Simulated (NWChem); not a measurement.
**One shape, several levels: ClF (SMILES FCl)**

Aim: a comparison of 6 runs (HF/3-21G, HF/cc-pVDZ, HF/def2-SVP, B3LYP/6-31G*, PBE/cc-pVTZ, MP2/def2-SVP) of ClF. 

The results are computed with NWChem 7.3.0.

4 further runs of the same task are left out: 2 that didn't finish, 2 set aside as unsound or not needed.

**Experimental background.**

These values for the free ClF molecule come from reference works and suit a general check of a calculation better than a fine test.

The equilibrium Cl–F distance is given as $1.63$ Å [4], and a second compilation has $1.6281$ Å [5]. The two agree on rounding, and the equilibrium distance can be set directly beside a computed energy minimum.

For the bond dissociation energy, the compiled values are $61.0$ kcal/mol at 298 K [1], $60.5$ kcal/mol [2] and $60.3$ kcal/mol [3], a span of $0.7$ kcal/mol. A static bond energy computed without spin-orbit coupling lies above the 0 K dissociation energy by roughly 2 kcal/mol, about half of it zero-point energy and half the spin-orbit lowering of the free atoms, while the 298 K enthalpy is itself roughly 1 kcal/mol above the 0 K value.

The formation enthalpies agree less well. At 298 K one compilation gives $-13.5$ kcal/mol [10] and another $-50.3$ kJ/mol [11], or about $-12$ kcal/mol; an old value for 0 K is $-12.12 \pm 0.6$ kcal/mol [9]. The quantity hardly changes between these temperatures, so all three can be compared. Taken with the well-known enthalpies of the free atoms, the 298 K bond energy implies about $-13$ kcal/mol, which favours the more negative figure; the other two are doubtful.

The dipole moment is $0.88$ D [4] or $0.89$ D [6], which tests the magnitude of a computed dipole to about a hundredth of a debye.

The quadrupole coupling constant $eqQ$ of $^{35}$Cl is $-146.0$ MHz [8], and the same magnitude appears unsigned in another compilation [7]. A computed field gradient at chlorine must first be converted with a nuclear quadrupole moment, whose adopted value affects the comparison.

Sources

[1] a printed reference work, on bond dissociation energies of gaseous molecules
[2] a printed reference work, on bond properties of heteronuclear diatomic molecules
[3] a printed reference work, on bond lengths and energies of heteronuclear diatomics
[4] a printed reference work, on bond lengths and dipole moments of small molecules
[5] a printed reference work, on bond force constants and lengths of diatomic molecules
[6] a printed reference work, on preparation and properties of halogen fluorides
[7] a printed reference work, on nuclear quadrupole coupling in diatomic halides
[8] a printed reference work, on nuclear quadrupole coupling constants in molecules
[9] a printed reference work, on enthalpies of formation of small gas molecules
[10] a printed reference work, on thermodynamic properties of gaseous interhalogen compounds
[11] a printed reference work, on standard thermodynamic properties of inorganic substances

The runs below aren't set against these values.

## Step 1: Starting point

The species is ClF (2 atoms), meant as a singlet with charge 0. SMILES: `FCl`. Geometry: relaxed at PBE0-D4/def2-TZVP.

Bond lengths: F1–Cl2 1.620 Å.

## Step 2: Energy and gradient at HF/3-21G (run 1)

Input file run.py:

```python
from ase import Atoms
from ase.calculators.nwchem import NWChem

molecule = Atoms('FCl', positions=[
    [-0.000000, -0.000000, 0.031290],
    [0.000000, 0.000000, 1.650960],
])

calc = NWChem(
    label='clf',
    theory='scf',
    memory='2200 mb',
    basis='3-21G',
    basispar='spherical bse',
    scf={'nopen': '0', 'rhf': None, 'thresh': '1e-08', 'maxiter': '80'},
)
molecule.calc = calc

forces = molecule.get_forces()
e = molecule.get_potential_energy()
print(f"E = {e:.6f} eV")
print("forces (eV/A):")
for s, f in zip(molecule.symbols, forces):
    print(f"{s:2s} {f[0]:10.5f} {f[1]:10.5f} {f[2]:10.5f}")
print("dipole (e A):", molecule.get_dipole_moment().round(4))
```

On the command line:

```bash
export ASE_NWCHEM_COMMAND="nwchem PREFIX.nwi > PREFIX.nwo"
python run.py
```

The program printed:

```text
E = -15132.316470 eV
forces (eV/A):
F    -0.00000    0.00000   -2.82888
Cl    0.00000   -0.00000    2.82888
dipole (e A): [ 0.     -0.      0.2434]
```

The calculator wrote clf.nwi:

```
title "clf"

permanent_dir clf

scratch_dir clf

start clf

geometry units angstrom nocenter noautosym noautoz
  F  -0.0000000000000000e+00 -0.0000000000000000e+00 3.1289999999999998e-02
  Cl 0.0000000000000000e+00 0.0000000000000000e+00 1.6509600000000000e+00
end

memory 2200 mb

basis spherical bse noprint
   * library 3-21G
end

scf
  nopen 0
  rhf
  thresh 1e-08
  maxiter 80
end

task scf gradient
```

clf.nwo:

```text
Northwest Computational Chemistry Package (NWChem) 7.3.0
             --------------------------------------------------------

           Job information
           ---------------

    nwchem branch   = 7.3.0
    use scalapack   = T
    input           = clf.nwi
    prefix          = clf.
    data base       = clf/clf.db
    status          = startup
    nproc           =        1

           Memory information
           ------------------

    heap     =     72089600 doubles =      550.0 Mbytes
    stack    =     72089597 doubles =      550.0 Mbytes
    global   =    144179200 doubles =     1100.0 Mbytes (distinct from heap & stack)
    total    =    288358397 doubles =     2200.0 Mbytes
    verify   = yes
    hardfail = no

           Directory information
           ---------------------

  0 permanent = clf
  0 scratch   = clf

                                NWChem Input Module
                                -------------------

                                        clf
                                        ---

[... 89 lines left out ...]
 Convergence threshold     :          1.000E-08
[... 12 lines left out ...]
       Final RHF  results
[... 3 lines left out ...]
      One-electron energy =   -870.414352383179
[... 1 line left out ...]
 Nuclear repulsion energy =     49.988034042091
[... 30 lines left out ...]
                       ROHF Final Molecular Orbital Analysis
[... 159 lines left out ...]
       Multipole analysis of the density wrt the origin
       ------------------------------------------------

     L   x y z        total         open         nuclear
     -   - - -        -----         ----         -------
     0   0 0 0     -0.000000      0.000000     26.000000

     1   1 0 0      0.000000      0.000000      0.000000
[... 8 lines of this table left out ...]
     2   0 0 2    -10.470607      0.000000    165.501630

                              NWChem Gradients Module
                              -----------------------

                                        clf

  wavefunction    =   RHF

                         RHF ENERGY GRADIENTS

    atom               coordinates                        gradient
                 x          y          z           x          y          z
   1 F       0.000000   0.000000   0.059130    0.000000  -0.000000   0.055013
   2 Cl      0.000000   0.000000   3.119862   -0.000000   0.000000  -0.055013

                 ----------------------------------------
                 |  Time  |  1-e(secs)   |  2-e(secs)   |
                 ----------------------------------------
                 |  CPU   |       0.00   |       0.05   |
                 ----------------------------------------
                 |  WALL  |       0.00   |       0.05   |
                 ----------------------------------------

 Task  times  cpu:        0.3s     wall:        0.3s
 Total times  cpu:        0.4s     wall:        0.4s
```

Wall time 1.7 s (1 thread of Intel Xeon Platinum 8375C at 2.90GHz (Ice Lake), shared host); peak memory 0.099 GiB.

## Step 3: Energy and gradient at HF/cc-pVDZ (run 2)

Input file run.py:

```python
from ase import Atoms
from ase.calculators.nwchem import NWChem

mol = Atoms('FCl', positions=[
    [-0.000000, -0.000000, 0.031290],
    [0.000000, 0.000000, 1.650960],
])

calc = NWChem(
    label='clf',
    theory='scf',
    memory='2200 mb',
    basis='cc-pVDZ',
    basispar='spherical bse',
    scf={'nopen': '0', 'rhf': None, 'thresh': '1e-08', 'maxiter': '80', 'print': 'low'},
)
mol.calc = calc

forces = mol.get_forces()
print("Total energy (eV):", round(mol.get_potential_energy(), 6))
print("forces (eV/A):")
for s, f in zip(mol.symbols, forces):
    print(f"{s:2s} {f[0]:10.5f} {f[1]:10.5f} {f[2]:10.5f}")
```

On the command line:

```bash
export ASE_NWCHEM_COMMAND="nwchem PREFIX.nwi > PREFIX.nwo"
python run.py
```

The program printed:

```text
Total energy (eV): -15206.925789
forces (eV/A):
F     0.00000    0.00000   -0.27228
Cl   -0.00000   -0.00000    0.27228
```

The calculator wrote clf.nwi:

```
title "clf"

permanent_dir clf

scratch_dir clf

start clf

geometry units angstrom nocenter noautosym noautoz
  F  -0.0000000000000000e+00 -0.0000000000000000e+00 3.1289999999999998e-02
  Cl 0.0000000000000000e+00 0.0000000000000000e+00 1.6509600000000000e+00
end

memory 2200 mb

basis spherical bse noprint
   * library cc-pVDZ
end

scf
  nopen 0
  rhf
  thresh 1e-08
  maxiter 80
  print low
end

task scf gradient
```

clf.nwo:

```text
Northwest Computational Chemistry Package (NWChem) 7.3.0
             --------------------------------------------------------

           Job information
           ---------------

    nwchem branch   = 7.3.0
    use scalapack   = T
    input           = clf.nwi
    prefix          = clf.
    data base       = clf/clf.db
    status          = startup
    nproc           =        1

           Memory information
           ------------------

    heap     =     72089598 doubles =      550.0 Mbytes
    stack    =     72089595 doubles =      550.0 Mbytes
    global   =    144179200 doubles =     1100.0 Mbytes (distinct from heap & stack)
    total    =    288358393 doubles =     2200.0 Mbytes
    verify   = yes
    hardfail = no

           Directory information
           ---------------------

  0 permanent = clf
  0 scratch   = clf

                                NWChem Input Module
                                -------------------

                                        clf
                                        ---

[... 21 lines left out ...]
            Nuclear Dipole moment (a.u.)
[... 22 lines left out ...]
                                 NWChem SCF Module
                                 -----------------

                                        clf

  ao basis        = "ao basis"
  functions       =    32
  atoms           =     2
  closed shells   =    13
  open shells     =     0
  charge          =   0.00
  wavefunction    = RHF
  input vectors   = atomic
  output vectors  = clf/clf.movecs
  use symmetry    = F
  symmetry adapt  = F

 Forming initial guess at       0.0s

 Starting SCF solution at       0.3s

       Final RHF  results
       ------------------

         Total SCF energy =   -558.844219654814
      One-electron energy =   -873.388643141330
      Two-electron energy =    264.556389444425
 Nuclear repulsion energy =     49.988034042091

        Time for solution =      4.8s

                              NWChem Gradients Module
                              -----------------------

                         RHF ENERGY GRADIENTS

    atom               coordinates                        gradient
                 x          y          z           x          y          z
   1 F       0.000000   0.000000   0.059130   -0.000000  -0.000000   0.005295
   2 Cl      0.000000   0.000000   3.119862    0.000000   0.000000  -0.005295

 Task  times  cpu:        6.9s     wall:        6.9s
 Total times  cpu:        7.0s     wall:        7.0s
```

It took 8.4 s on 1 thread of Intel Xeon Platinum 8375C at 2.90GHz (Ice Lake), shared host; peak memory 0.099 GiB.

Runs 3 to 5 aren't shown in full; the table further down has their settings and results.

## Step 4: Energy and forces at MP2/def2-SVP (run 6)

Input file run.py:

```python
from ase import Atoms
from ase.calculators.nwchem import NWChem

molecule = Atoms(['F', 'Cl'], positions=[
    [-0.000000, -0.000000, 0.031290],
    [0.000000, 0.000000, 1.650960],
])

calc = NWChem(
    label='clf',
    theory='mp2',
    memory='2200 mb',
    basis='def2-SVP',
    basispar='spherical bse',
    scf={'nopen': '0', 'rhf': None, 'thresh': '1e-08', 'maxiter': '80'},
    mp2={'freeze': 'core 6', 'tight': None},
)
molecule.calc = calc

forces = molecule.get_forces()
e = molecule.get_potential_energy()
print(f"E = {e:.6f} eV")
print("forces (eV/A):")
for s, f in zip(molecule.symbols, forces):
    print(f"{s:2s} {f[0]:10.5f} {f[1]:10.5f} {f[2]:10.5f}")
```

On the command line:

```bash
export ASE_NWCHEM_COMMAND="nwchem PREFIX.nwi > PREFIX.nwo"
python run.py
```

The program printed:

```text
E = -15209.282281 eV
forces (eV/A):
F    -0.00000   -0.00000   -1.26149
Cl    0.00000    0.00000    1.26149
```

The calculator wrote clf.nwi:

```
title "clf"

permanent_dir clf

scratch_dir clf

start clf

geometry units angstrom nocenter noautosym noautoz
  F  -0.0000000000000000e+00 -0.0000000000000000e+00 3.1289999999999998e-02
  Cl 0.0000000000000000e+00 0.0000000000000000e+00 1.6509600000000000e+00
end

memory 2200 mb

basis spherical bse noprint
   * library def2-SVP
end

scf
  nopen 0
  rhf
  thresh 1e-08
  maxiter 80
end
mp2
  freeze core 6
  tight
end

task mp2 gradient
```

clf.nwo:

```text
Northwest Computational Chemistry Package (NWChem) 7.3.0
             --------------------------------------------------------

           Job information
           ---------------

    nwchem branch   = 7.3.0
    use scalapack   = T
    input           = clf.nwi
    prefix          = clf.
    data base       = clf/clf.db
    status          = startup
    nproc           =        1

           Memory information
           ------------------

    heap     =     72089598 doubles =      550.0 Mbytes
    stack    =     72089595 doubles =      550.0 Mbytes
    global   =    144179200 doubles =     1100.0 Mbytes (distinct from heap & stack)
    total    =    288358393 doubles =     2200.0 Mbytes
    verify   = yes
    hardfail = no

           Directory information
           ---------------------

  0 permanent = clf
  0 scratch   = clf

                                NWChem Input Module
                                -------------------

                                        clf
                                        ---

[... 21 lines left out ...]
            Nuclear Dipole moment (a.u.)
[... 57 lines left out ...]
 1-e energy   =    -873.803772
[... 7 lines left out ...]
         Quadratically convergent ROHF
[... 3 lines left out ...]
 Final Fock-matrix accuracy:          1.000E-10
[... 13 lines left out ...]
         Total SCF energy =   -558.606614833077
[... 1 line left out ...]
      Two-electron energy =    264.443029437466
[... 4 lines left out ...]
             Final eigenvalues
[... 290 lines left out ...]
 CPHF converged to   3.2D-07 in    9 iters
[... 11 lines left out ...]
 MP2 RHF      natural orbital occupation numbers
[... 14 lines left out ...]
   13    1.9501
   14    0.0495
   15    0.0190
   16    0.0190
   17    0.0109
   18    0.0109
   19    0.0093
   20    0.0075
   21    0.0075
   22    0.0069
   23    0.0063
   24    0.0063
   25    0.0044
   26    0.0037
   27    0.0031
   28    0.0031
   29    0.0029
   30    0.0029
   31    0.0017
   32    0.0004

  MP2 natural orbitals output to clf/clf.mp2nos

                         mp2 ENERGY GRADIENTS

    atom               coordinates                        gradient
                 x          y          z           x          y          z
   1 F       0.000000   0.000000   0.059130    0.000000   0.000000   0.024532
   2 Cl      0.000000   0.000000   3.119862   -0.000000  -0.000000  -0.024532

                 ----------------------------------------
                 |  Time  |  1-e(secs)   |  2-e(secs)   |
                 ----------------------------------------
                 |  CPU   |       0.00   |       0.24   |
                 ----------------------------------------
                 |  WALL  |       0.00   |       0.24   |
                 ----------------------------------------
 -----------------------
 Task  times  cpu:        2.3s     wall:        2.3s
 Total times  cpu:        2.3s     wall:        2.3s
```

Wall time 3.6 s (1 thread of Intel Xeon Platinum 8375C at 2.90GHz (Ice Lake), shared host); peak memory 0.1 GiB.

## Step 5: The series

```csv
run,level,iteration cap,module,energy (Eh),dipole moment (D),HOMO energy (eV),LUMO energy (eV),wall time
1,HF/3-21G,80,scf,-556.102378,1.17,-13.29,2.62,1.7 s
2,HF/cc-pVDZ,80,scf,-558.844220,–,–,–,8.4 s
3,HF/def2-SVP,80,scf,-558.606615,1.47,-13.32,2.39,1.6 s
4,B3LYP/6-31G* (spherical functions),100,dft,-559.937179,0.89,-8.80,-2.81,4.2 s
5,PBE/cc-pVTZ,100,dft,-559.738770,0.77,–,–,24 s
6,MP2/def2-SVP,80,mp2,-558.930819,1.19,-13.32,2.39,3.6 s
```

## Step 6: Results

```
                                                      quantity          value
                                           run 6: total energy  -558.93082 Eh
run 6: dipole moment (of the density that the program reports)         1.19 D
                    run 6: HOMO energy (Hartree–Fock orbitals)      -13.32 eV
                    run 6: LUMO energy (Hartree–Fock orbitals)        2.39 eV
                  run 6: HOMO–LUMO gap (Hartree–Fock orbitals)       15.71 eV
            run 6: correlation energy (6 core orbitals frozen)     -324.2 mEh
                               run 6: largest force on an atom     1.261 eV/Å
```

What this shows: Over runs 1, 3, 4, 5, 6 the dipole moment (its size) runs from 0.77 D (PBE/cc-pVTZ) to 1.47 D (HF/def2-SVP). The two ends differ in method and basis. Over runs 1, 3, 4 the HOMO–LUMO gap runs from 5.98 eV (B3LYP/6-31G*) to 15.91 eV (HF/3-21G). Totals of different functionals can't be ranked against each other. All runs together took 43 s, the longest 24 s.
